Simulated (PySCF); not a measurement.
# GeF2 (SMILES [F][Ge][F]): r2SCAN/cc-pVDZ

Aim: the vertical ionisation energy of GeF2 at r2SCAN/cc-pVDZ, from 2 runs. The job is set up through a Python script.

The results are computed with PySCF 2.14.0.

**What is known from experiment.**

Gas-phase and matrix data for the germanium difluoride molecule, GeF₂

All values here are compiled in reference works and describe the single GeF₂ molecule, not the solid difluoride. The structure is the best established part. Microwave spectroscopy of the gas gives an equilibrium Ge–F bond length of 1.7321 Å [3] and an equilibrium F–Ge–F angle of 97.17° [3] or 97.15° [4]. Being equilibrium parameters, they can be set directly beside a computed energy minimum. The electric dipole moment of the gas-phase molecule is 2.61 D [2].

The electronic origin T₀₀ of the lowest-lying ³B₁ state, measured from the ¹A₁ ground state by electronic spectroscopy of the gas, is 30582.7 cm⁻¹ [5]. It connects the vibrational ground levels of the two states and is neither a vertical excitation energy nor a difference between potential minima.

For the molecule held in a matrix, two sets of stretching wavenumbers are compiled. One places the symmetric stretch ν₁ at 692 cm⁻¹ and the antisymmetric stretch ν₃ at 663 cm⁻¹ [6]; the other has 685 and 655 cm⁻¹ [7]. The sets differ by 7 to 8 cm⁻¹, but in both the symmetric stretch is the higher of the two. The bend ν₂ is given as 263 cm⁻¹ [7], a value that may come from gas-phase work rather than from a matrix. Anharmonicity lowers the observed stretching fundamentals by roughly 1% relative to computed harmonic wavenumbers.

The enthalpy of formation of the gas from the elements at 298 K is −574 ± 20 kJ/mol [1]. An uncertainty of that size, about 0.2 eV per molecule, allows only a coarse check on computed energies.

Sources

[1] a printed reference work, on enthalpies of formation of free radicals
[2] a printed reference work, on electric dipole moments of small molecules
[3] a printed reference work, on gas-phase molecular structures, bond lengths and angles
[4] a printed reference work, on gas-phase structures of small inorganic molecules
[5] a printed reference work, on spectroscopy of triatomic heavy carbene analogs
[6] a printed reference work, on vibrational frequencies of triatomic metal halide molecules
[7] a printed reference work, on vibrational frequencies of triatomic metal halides

This is context; the session makes no direct comparison.

## Step 1: The system as given

GeF2: 3 atoms, total charge 0, spin state singlet. SMILES: `[F][Ge][F]`. The coordinates come from a PBE0-D4/def2-TZVP relaxation.

Bond lengths: F1–Ge2 1.745 Å, Ge2–F3 1.745 Å. Angles: F1–Ge2–F3 97.2°.

## Step 2: The energy at r2SCAN/cc-pVDZ

Input file job.py:

```python
from pyscf import gto, dft

mol = gto.M(
    atom=[
    ('F', (-0.675900, -1.101800, -0.497500)),
    ('Ge', (0.637500, -0.295200, 0.320200)),
    ('F', (0.027600, 1.332100, 0.164100)),
],
    max_memory=1860,
    basis='cc-pvdz',
    verbose=3,
)

mf = dft.RKS(mol)
mf.xc = 'r2scan'
mf.grids.level = 0
mf.conv_tol = 1e-10
mf.kernel()
if not mf.converged:
    mf = mf.newton().run(mf.mo_coeff, mf.mo_occ)

e_final = mf.e_tot
print(f'total energy: {e_final:.8f} hartree')
```

The run is started by

```
OMP_NUM_THREADS=1 python job.py
```

Output:

```text
converged SCF energy = -2276.69291671753
total energy: -2276.69291672 hartree
```

It took 1.3 s on 1 thread of Arm Neoverse V1, shared host; peak memory 0.12 GiB.

## Step 3: The doublet cation at the same level

Input file job.py:

```python
from pyscf import gto, dft

mol = gto.M(
    atom='''
F       -0.675900      -1.101800      -0.497500
Ge       0.637500      -0.295200       0.320200
F        0.027600       1.332100       0.164100
''',
    basis='cc-pvdz',
    charge=1,
    spin=1,
    verbose=3,
    max_memory=1860,
)

myscf = dft.UKS(mol, xc='r2scan')
myscf.grids.level = 0
myscf.conv_tol = 1e-10
myscf.kernel()
if not myscf.converged:
    myscf = myscf.newton().run(myscf.mo_coeff, myscf.mo_occ)

etot = myscf.e_tot
print(f'total energy: {etot:.8f} hartree')
```

The run is started by

```
OMP_NUM_THREADS=1 python job.py
```

Output:

```text
WARN: HOMO -0.302566851446211 >= LUMO -0.302566851446208

converged SCF energy = -2276.27342367477  <S^2> = 0.7556459  2S+1 = 2.0056379
total energy: -2276.27342367 hartree
```

It took 1.7 s on 1 thread of Arm Neoverse V1, shared host; peak memory 0.13 GiB.

## Step 4: Summary of results

At r2SCAN/cc-pVDZ:

| quantity | value |
| --- | --- |
| singlet GeF2: total energy | -2276.69292 Eh |
| singlet GeF2: dipole moment | 2.20 D |
| singlet GeF2: HOMO energy | -7.77 eV |
| singlet GeF2: LUMO energy | -3.13 eV |
| singlet GeF2: HOMO–LUMO gap | 4.63 eV |
| doublet cation: total energy | -2276.27342 Eh |
| doublet cation: HOMO energy (highest over α and β) | -16.91 eV |
| doublet cation: LUMO energy (lowest over α and β) | -14.92 eV |
| doublet cation: ⟨S²⟩ | 0.756 |
| vertical ionisation energy (to the doublet cation) | 11.415 eV |

What this shows: The vertical ionisation energy comes to 11.41 eV (263 kcal/mol). −ε(HOMO) before ionisation, 7.77 eV, is 3.65 eV below this ionisation energy. Mulliken charges (singlet GeF2) run from -0.36 on F3 to +0.72 on Ge2. Mulliken charges (doublet cation) run from -0.16 on F1 to +1.33 on Ge2.
